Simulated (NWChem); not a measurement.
# F2 (fluorine) at 3 levels

Wanted: a comparison of 3 runs (M06-2X/cc-pVTZ, r2SCAN/cc-pVTZ, CCSD(T)/pcseg-2) of F2 (fluorine). 

The calculation is run with NWChem 7.3.0.

1 further run of the same task is left out (set aside as unsound or not needed).

**What is known from experiment.**

The values below, for gaseous F₂ in its electronic ground state, are compiled in reference works and serve as a guide rather than as fine tests. The bond dissociation energy is given as 37.8 kcal/mol at 298 K [1], 156 kJ/mol [3] and 1.66 eV [2]. The last exceeds the usual zero-kelvin value of 1.60 eV by about the zero-point energy. A static calculation without spin–orbit coupling gives a well deeper than the zero-kelvin dissociation energy by about 0.09 eV: some 0.06 eV is zero-point energy, and 0.03 eV comes from the spin–orbit lowering of the two separated atoms. The dissociation enthalpy at 298 K lies about 0.04 eV above the zero-kelvin value.

The equilibrium bond length is 1.4119 Å from Raman spectroscopy [4], also listed as 1.41 Å [2]. An old value of 1.435 Å [5] is too long. The rotational constant, 0.89 cm⁻¹ [9], agrees with the shorter distance; the longer one would give about 0.86 cm⁻¹.

For the stretching vibration, the harmonic constant is 916.6 cm⁻¹ [2], and this is the number to set beside a harmonic calculation. An older value of 892 cm⁻¹ [8] lies near the observed fundamental, which anharmonicity places some 20 cm⁻¹ below the harmonic constant.

The first ionisation energy is 15.686 eV [2] or, rounded, 15.7 eV [6]; an old value of 15.83 eV [7] is high against the usual 15.7 eV. The electron affinity is 2.96 eV [10], an older value slightly below the usual 3.0–3.1 eV. It is to be compared with a calculation in which the anion is relaxed to its own, much longer bond length. The polarizability volume is 1.3 Å³ [11], a rounded older value.

Sources

[1] a printed reference work, on bond dissociation energies of gaseous molecules
[2] a printed reference work, on atomic polarizabilities and spectroscopic constants of diatomic molecules
[3] a printed reference work, on preparation and properties of halogen fluorides
[4] a printed reference work, on bond lengths and angles of gas-phase inorganic molecules
[5] a printed reference work, on semiempirical orbital calculations compared with observed diatomic molecules
[6] a printed reference work, on Hartree-Fock wave functions of diatomic molecules
[7] a printed reference work, on ionisation energies of atoms and small molecules
[8] a printed reference work, on real-space finite-difference calculations of diatomic molecules
[9] a printed reference work, on rotational energy levels and spectroscopy of linear molecules
[10] a printed reference work, on molecular dipole moments, polarizabilities and electron affinities
[11] a printed reference work, on intermolecular forces, dipole moments and molecular polarizabilities

This is context; the session makes no direct comparison.

## Step 1: The system as given

F2: 2 atoms, total charge 0, spin state singlet. SMILES: `FF`. The coordinates come from a PBE0-D4/def2-TZVP relaxation.

Bond lengths: F1–F2 1.376 Å.

## Step 2: Energy and forces at M06-2X/cc-pVTZ (run 1)

sp.xyz reads:

```xyz
2
F2 M06-2X
F     -0.583900     0.212400    -0.295000
F      0.583900    -0.212400     0.295000
```

sp.nw reads:

```
start sp
title "F2 M06-2X"
memory 2200 mb

geometry noautosym nocenter noautoz
  load sp.xyz
end

basis spherical bse
  F library cc-pVTZ
end

dft
  xc m06-2x
  grid xfine
  convergence energy 1e-08
  maxiter 100
  mulliken
  noprint "final vectors analysis"
end

task dft gradient
```

Command:

```sh
$ nwchem sp.nw > sp.out
```

What it wrote:

```text
[...]
          Wavefunction type:  closed shell.
          No. of atoms     :     2
          No. of electrons :    18
[...]
          Charge           :     0
          Spin multiplicity:     1
[...]
          AO basis - number of functions:    60
[...]
              XC Information
              --------------
                       M06-2X Method XC Functional
                     Hartree-Fock (Exact) Exchange  0.540
                        M06-2X Exchange Functional  1.000
                      M06-2X Correlation Potential  1.000
[...]
 d= 0,ls=0.0,diis     1   -199.4877729525 -2.31D+02  3.67D-03  5.18D-01     0.6
[...]
 d= 0,ls=0.0,diis     7   -199.5147307287 -2.09D-10  2.83D-08  1.67D-11     3.7
         Total DFT energy =     -199.514730728656
      One electron energy =     -340.113279758649
           Coulomb energy =      130.142664855722
    Exchange-Corr. energy =      -20.703568830907
 Nuclear repulsion energy =       31.159453005178
[...]
      Total Density - Mulliken Population Analysis
     ---------------------------------------------
    Atom       Charge   Shell Charges
 -----------   ------   -------------------------------------------------------
    1 F    9     9.00   1.95  0.29  1.08  0.66  1.52  2.29  1.20  0.00  0.02  0.00
    2 F    9     9.00   1.95  0.29  1.08  0.66  1.52  2.29  1.20  0.00  0.02  0.00
[...]
  wavefunction    = closed shell
                         DFT ENERGY GRADIENTS
    atom               coordinates                        gradient
                 x          y          z           x          y          z
   1 F      -1.103411   0.401378  -0.557469   -0.007333   0.002668  -0.003705
   2 F       1.103411  -0.401378   0.557469    0.007333  -0.002668   0.003705
[...]
```

It took 5.4 s on 1 thread of Intel Xeon 6975P-C (Granite Rapids), shared host; peak memory 0.13 GiB.

## Step 3: Energy and forces at r2SCAN/cc-pVTZ (run 2)

f2.xyz reads:

```xyz
2
F2 gradient
F     -0.583900     0.212400    -0.295000
F      0.583900    -0.212400     0.295000
```

f2.nw reads:

```
start f2
title "F2 gradient"
memory stack 880 mb heap 220 mb global 1100 mb
charge 0

geometry noautosym nocenter noautoz
 load f2.xyz
end

basis spherical bse
 * library cc-pVTZ
end

dft
 xc r2scan
 grid xfine
 convergence energy 1e-08
 maxiter 100
 mulliken
 print medium
end

task dft gradient
```

Command:

```sh
$ nwchem f2.nw > f2.out
```

What it wrote:

```text
[...]
          Wavefunction type:  closed shell.
          No. of atoms     :     2
          No. of electrons :    18
[...]
          Charge           :     0
          Spin multiplicity:     1
[...]
          AO basis - number of functions:    60
[...]
              XC Information
              --------------
                      r^2SCAN Method XC Functional
               r^2SCAN metaGGA Exchange Functional  1.000
                     r^2SCAN Correlation Potential  1.000
[...]
 d= 0,ls=0.0,diis     1   -199.4721982830 -2.31D+02  5.16D-03  6.30D-01     0.6
[...]
 d= 0,ls=0.0,diis     7   -199.5051161431 -8.15D-11  2.44D-08  6.89D-12     3.5
         Total DFT energy =     -199.505116143055
      One electron energy =     -340.298571349930
           Coulomb energy =      130.342668449234
    Exchange-Corr. energy =      -20.708666247537
 Nuclear repulsion energy =       31.159453005178
[...]
      Total Density - Mulliken Population Analysis
     ---------------------------------------------
    Atom       Charge   Shell Charges
 -----------   ------   -------------------------------------------------------
    1 F    9     9.00   1.94  0.29  1.08  0.66  1.53  2.29  1.18  0.00  0.02  0.00
    2 F    9     9.00   1.94  0.29  1.08  0.66  1.53  2.29  1.18  0.00  0.02  0.00
[...]
  wavefunction    = closed shell
                         DFT ENERGY GRADIENTS
    atom               coordinates                        gradient
                 x          y          z           x          y          z
   1 F      -1.103411   0.401378  -0.557469    0.015864  -0.005771   0.008015
   2 F       1.103411  -0.401378   0.557469   -0.015864   0.005771  -0.008015
[...]
```

Run time: 5.1 s. Hardware: 1 thread of Intel Xeon 6975P-C (Granite Rapids), shared host; peak memory 0.13 GiB.

## Step 4: The energy at CCSD(T)/pcseg-2 (run 3)

f2.nw reads:

```
start f2
memory total 2200 mb

geometry units angstroms noautosym nocenter noautoz
 F       -0.583900       0.212400      -0.295000
 F        0.583900      -0.212400       0.295000
end

basis spherical bse
 * library pcseg-2
end

scf
 nopen 0
 rhf
 thresh 1e-08
 maxiter 80
end

ccsd
 freeze core 2
 maxiter 60
end

task ccsd(t) energy
```

Command:

```sh
$ nwchem f2.nw > f2.out
```

What it wrote:

```text
[...]
  functions       =    60
[...]
  wavefunction    = RHF
[...]
         Total SCF energy =   -198.758114985980
      One-electron energy =   -340.165214079078
      Two-electron energy =    110.247646087920
 Nuclear repulsion energy =     31.159453005178
        Time for solution =      1.7s
[...]
 Total MP2 energy:           -199.259683444403692
[...]
             energy      energy      error      ampl     ampl      Block
                                                time     time      time
[...]
 Total CCSD energy:           -199.265317400485031
[...]
 Total CCSD+T(CCSD) energy:           -199.282566613254261
[...]
 Total CCSD(T) energy:                -199.281774189394554
[...]
```

It took 14 s on 1 thread of Intel Xeon 6975P-C (Granite Rapids), shared host; peak memory 0.13 GiB.

## Step 5: All runs side by side

```csv
run,level,task,integration grid,energy (Eh),dipole moment (D),largest force (eV/Å),wall time
1,M06-2X/cc-pVTZ,gradient,xfine,-199.514731,0.00,0.444,5.4 s
2,r2SCAN/cc-pVTZ,gradient,xfine,-199.505116,0.00,0.961,5.1 s
3,CCSD(T)/pcseg-2,energy,–,-199.281774,–,–,14 s
```

## Step 6: Summary of results

| quantity | value |
| --- | --- |
| run 3: total energy | -199.28177 Eh |
| run 3: HOMO energy (Hartree–Fock orbitals) | -17.96 eV |
| run 3: LUMO energy (Hartree–Fock orbitals) | 2.99 eV |
| run 3: HOMO–LUMO gap (Hartree–Fock orbitals) | 20.95 eV |
| run 3: correlation energy (2 core orbitals frozen) | -523.7 mEh |
| run 3: (T) correction | -16.46 mEh |

Totals of different functionals can't be ranked against each other. All runs together took 25 s, the longest 14 s.
